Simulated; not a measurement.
**KCl: the cell at several levels of theory**

Aim: relax KCl built on the rocksalt prototype with PBE and r2SCAN and see how far the functionals disagree on the cell.

Code: an electronic-structure code. PAW datasets, plane waves, zero pressure. Calculated at 0 K for a non-magnetic cell.

## Step 1: The structure to begin with

It is cubic, Fm-3m (No. 225); conventional cell a = 6.076 Å, 28.04 Å³ an atom. Near K stand 6 Cl at 3.04 Å; near Cl stand 6 K at 3.04 Å.

As a file:

```cif
data_structure
_symmetry_space_group_name_H-M 'Fm-3m'
_symmetry_Int_Tables_number 225
_cell_length_a 6.0763
_cell_length_b 6.0763
_cell_length_c 6.0763
_cell_angle_alpha 90.000
_cell_angle_beta 90.000
_cell_angle_gamma 90.000
_cell_volume 224.35
loop_
_atom_site_label
_atom_site_type_symbol
_atom_site_symmetry_multiplicity
_atom_site_Wyckoff_symbol
_atom_site_fract_x
_atom_site_fract_y
_atom_site_fract_z
_atom_site_occupancy
K1 K 4 a 0.00000 0.00000 0.00000 1
Cl1 Cl 4 b 0.50000 0.00000 0.00000 1
```

## Step 2: PBE: cell and atoms

Contents of input.yaml:

```yaml
crystal:
  lattice:
    - [0.0, 3.038158, 3.038158]
    - [3.038158, 0.0, 3.038158]
    - [3.038158, 3.038158, 0.0]
  atoms:
    - { symbol: K, position: [0.0, 0.0, 0.0] }
    - { symbol: Cl, position: [0.5, 0.5, 0.5] }
kpoints:
  mp_grid: { grid: [6, 6, 6] }
hamiltonian:
  xc: pbe
scf:
  occupations: { method: fermi_dirac, width: 0.02 }
relax:
  f_tol: 0.005
  cell: {}
```

Command:

```
> dft run input.yaml --threads 2 --pin off --max-ram 2211MiB --backend cpu --events-out ev --progress --plain --runs-dir out
```

Further steps of the session: r2SCAN: cell and atoms.

**Question.** What will these runs give? Wanted: for each run, a; volume; space group; SCF geometries.

The runs gave:

```
 level  a (Å)  volume (Å³/atom)  space group  SCF geometries
   PBE  6.378            32.436        Fm-3m               5
r2SCAN  6.290            31.103        Fm-3m               4
```

What this shows: From the start to the first minimum the volume moved by +15.7 %. The volume runs from r2SCAN (least) to PBE (most), a spread of 4.3 %, or 1.4 % in length if all axes shared it alike. A measured a is 6.29294 Å (298.15 K; a printed reference work, data compilation); the misses are PBE +1.4 %, r2SCAN -0.1 %. The calculation is for a static lattice, without the thermal expansion and zero-point motion that a measured cell holds.

**Sources of the measured values.**

A printed reference work, data compilation reports, for a bulk crystal of KCl at 298.15 K: lattice constant a 6.29294 Å.

Wall time of the runs with 2 atoms in the input: PBE relaxation, 1.7 s; r2SCAN relaxation, 4.9 s. They ran on 2 threads of Arm Neoverse V2. The times give a sense of scale, and aren't a controlled comparison. The hosts were shared with other jobs. The program was a development build.
